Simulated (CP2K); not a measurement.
# SiCl2 (SMILES Cl[Si]Cl): GFN2-xTB

Aim: the vertical electron affinity of SiCl2 at GFN2-xTB, from 2 runs. 

Program for the calculation: CP2K 2026.2.

1 further run of the same task is left out (it didn't finish).

**What is known from experiment.**

Dichlorosilylene is a bent triatomic molecule with a singlet ground state, ¹A₁. The properties below are for the gas and are quoted from reference works.

Spectroscopy gives a ground-state Si–Cl bond length r₀ of 2.068 Å and a Cl–Si–Cl angle of 101.5° [4]. The r₀ length includes zero-point motion and should exceed the equilibrium length of a static calculation by a few thousandths of an ångström. The symmetric stretch ν₁ lies at 521.6 cm⁻¹ and the bend ν₂ at 200.6 cm⁻¹ [4].

The origin T₀₀ of the transition from the ground state to the excited ¹B₁ state is at 30013.5 cm⁻¹ [4], about 3.7 eV. In the excited state the bond shortens to 2.032 Å and the angle opens to 123.4° [4]. Because the angle changes by 21.9°, a vertical excitation energy calculated at the ground-state geometry lies above T₀₀; the closer counterpart is the energy difference between the two relaxed states, corrected for their zero-point energies. Laser-induced fluorescence detects the molecule in silicon chloride or chlorine plasmas with excitation at 320 nm [5]. That photon energy is about 0.15 eV above the origin, so the wavelength does not mark the origin itself.

For the standard enthalpy of formation of the gas, one compilation lists −171 ± 3 kJ/mol from mass spectrometry, −167 kJ/mol from tensimetric work and −163 ± 2 kJ/mol from flow, static and equilibrium measurements [1]. Other compiled values are −169 ± 3 kJ/mol at 298 K [3] and −165.64 kJ/mol [2]. These values span 8 kJ/mol, and the stated error ranges of the two extremes do not overlap. They can expose a gross error in a calculated enthalpy but are not a fine test.

Sources

[1] a printed reference work, on structures and heats of formation of silylenes
[2] a printed reference work, on thermochemical and exergy tables of inorganic chemicals
[3] a printed reference work, on enthalpies of formation of free radicals
[4] a printed reference work, on spectroscopy of triatomic heavy carbene analogs
[5] a printed reference work, on laser-induced fluorescence detection of plasma species

This is context; the session makes no direct comparison.

## (1) The structure to begin with

The species is SiCl2 (3 atoms), meant as a singlet with charge 0. SMILES: `Cl[Si]Cl`. The shape is that of a PBE0-D4/def2-TZVP optimisation.

Bond lengths: Cl1–Si2 2.077 Å, Si2–Cl3 2.077 Å. Angles: Cl1–Si2–Cl3 101.3°.

## (2) The energy at GFN2-xTB

Input file mol.inp:

```
&GLOBAL
    PROJECT_NAME mol
    RUN_TYPE ENERGY
    PRINT_LEVEL MEDIUM
&END

&FORCE_EVAL
    METHOD QS
    &DFT
        &QS
            METHOD XTB
            EPS_DEFAULT 1.0E-10
            &XTB
                GFN_TYPE TBLITE
                &TBLITE
                    METHOD GFN2
                &END
                CHECK_ATOMIC_CHARGES F
            &END
        &END
        &POISSON
            PERIODIC NONE
            POISSON_SOLVER ANALYTIC
        &END
        &SCF
            SCF_GUESS ATOMIC
            EPS_SCF 1.0E-07
            MAX_SCF 150
            ADDED_MOS 2
            &DIAGONALIZATION
                ALGORITHM STANDARD
            &END
            &MIXING
                METHOD DIRECT_P_MIXING
                ALPHA 0.4
            &END
            &SMEAR ON
                METHOD FERMI_DIRAC
                ELECTRONIC_TEMPERATURE [K] 300
            &END
        &END
        &PRINT
            &MOMENTS
                PERIODIC F
                REFERENCE COM
                MAX_MOMENT 1
            &END
            &MO ON
                ENERGIES T
                OCCUPATION_NUMBERS T
                NDIGITS 6
                &EACH
                    QS_SCF 0
                &END
                ADD_LAST NUMERIC
            &END
            &HIRSHFELD OFF
            &END
        &END
    &END
    &SUBSYS
        &CELL
            ABC 17.2 19.2 16.8
            PERIODIC NONE
        &END
        &COORD
            Cl     0.293800     1.603800     0.338000
            Si    -0.770100    -0.010400    -0.422000
            Cl     0.476300    -1.593400     0.084000
        &END
        &TOPOLOGY
            &CENTER_COORDINATES
            &END
        &END
    &END
&END
```

Started as:

```console
$ OMP_NUM_THREADS=1 cp2k.psmp -i mol.inp > mol.out 2>&1
```

What it wrote (excerpt; [...] marks lines left out):

```text
CP2K| version string:                                       CP2K version 2026.2
[...]
 GLOBAL| Method name                                                        CP2K
[...]
 GLOBAL| Run type                                                         ENERGY
[...]
                             - Atoms:                                          3
[...]
                             - Spherical basis functions:                     27
[...]
 Number of electrons:                                                         18
[...]
  *** SCF run converged in    23 steps ***
[...]
  Fermi energy:                                                -0.31631918978008
[...]
 TB_DIPOLE| Moment [Debye]         -2.68704190      -0.03582047      -1.47239561
 TB_DIPOLE| Derivative [a.u.]       0.00000000       0.00000000       0.00000000
[...]
 ENERGY| Total FORCE_EVAL ( QS ) energy [hartree]            -10.875460560429714
[...]
```

Wall time 0.49 s (1 thread of Arm Neoverse N1, shared host); peak memory 0.14 GiB.

## (3) The doublet anion, same level

Input file job.inp:

```
&GLOBAL
  PROJECT job
  RUN_TYPE ENERGY
  PRINT_LEVEL MEDIUM
&END GLOBAL

&FORCE_EVAL
  METHOD Quickstep
  &DFT
    CHARGE -1
    MULTIPLICITY 2
    LSD T
    &QS
      METHOD XTB
      EPS_DEFAULT 1.0E-10
      &XTB
        GFN_TYPE TBLITE
        &TBLITE
          METHOD GFN2
        &END TBLITE
        CHECK_ATOMIC_CHARGES F
      &END XTB
    &END QS
    &POISSON
      PERIODIC NONE
      POISSON_SOLVER ANALYTIC
    &END POISSON
    ! self-consistent field
    &SCF
      SCF_GUESS ATOMIC
      EPS_SCF 1.0E-07
      MAX_SCF 150
      ADDED_MOS 2
      &DIAGONALIZATION
        ALGORITHM STANDARD
      &END DIAGONALIZATION
      &MIXING
        METHOD DIRECT_P_MIXING
        ALPHA 0.4
      &END MIXING
      &SMEAR ON
        METHOD FERMI_DIRAC
        ELECTRONIC_TEMPERATURE [K] 300
      &END SMEAR
    &END SCF
    &PRINT
      &MOMENTS
        PERIODIC F
        REFERENCE COM
        MAX_MOMENT 1
      &END MOMENTS
      &MO ON
        ENERGIES T
        OCCUPATION_NUMBERS T
        NDIGITS 6
        &EACH
          QS_SCF 0
        &END EACH
        ADD_LAST NUMERIC
      &END MO
      &HIRSHFELD OFF
      &END HIRSHFELD
    &END PRINT
  &END DFT
  ! atoms, cell and kinds
  &SUBSYS
    ! vacuum box
    &CELL
      ABC [angstrom] 17.2 19.2 16.8
      PERIODIC NONE
    &END CELL
    &COORD
      Cl     0.293800     1.603800     0.338000
      Si    -0.770100    -0.010400    -0.422000
      Cl     0.476300    -1.593400     0.084000
    &END COORD
    &TOPOLOGY
      &CENTER_COORDINATES
      &END CENTER_COORDINATES
    &END TOPOLOGY
  &END SUBSYS
&END FORCE_EVAL
```

Started as:

```console
$ OMP_NUM_THREADS=1 cp2k.psmp -i job.inp > job.out 2>&1
```

What it wrote (excerpt; [...] marks lines left out):

```text
CP2K| version string:                                       CP2K version 2026.2
[...]
 GLOBAL| Method name                                                        CP2K
[...]
 GLOBAL| Run type                                                         ENERGY
[...]
                             - Atoms:                                          3
[...]
                             - Spherical basis functions:                     27
[...]
 Number of electrons:                                                         10
[...]
  *** SCF run converged in    14 steps ***
[...]
  Fermi energy:                                                -0.03954113765530
[...]
 TB_DIPOLE| Moment [Debye]         -2.57403536      -0.03433816      -1.41047505
 TB_DIPOLE| Derivative [a.u.]       0.00000000       0.00000000       0.00000000
[...]
 ENERGY| Total FORCE_EVAL ( QS ) energy [hartree]            -11.043486332489231
[...]
```

It took 0.46 s on 1 thread of Arm Neoverse N1, shared host; peak memory 0.14 GiB.

## (4) Results

At GFN2-xTB:

| quantity | value |
| --- | --- |
| singlet SiCl2: total energy | -10.87546 Eh |
| singlet SiCl2: dipole moment (from atomic charges alone) | 3.06 D |
| singlet SiCl2: HOMO energy | -10.44 eV |
| singlet SiCl2: LUMO energy | -7.71 eV |
| singlet SiCl2: HOMO–LUMO gap | 2.73 eV |
| doublet anion: total energy | -11.04349 Eh |
| doublet anion: HOMO energy (highest over α and β) | -1.46 eV |
| doublet anion: LUMO energy (lowest over α and β) | -0.69 eV |
| vertical electron affinity (to the doublet anion) | 4.572 eV |

**Reading.** At fixed nuclei the extra electron is bound by 4.57 eV (441 kJ/mol). A minimal valence basis can't be trusted even for the sign of an electron affinity. xTB total energies overstate such differences by several eV unless an empirical shift is taken off; none is applied here. The dipole (singlet SiCl2) comes from point charges on the atoms alone, without atomic dipoles, so it is partial.
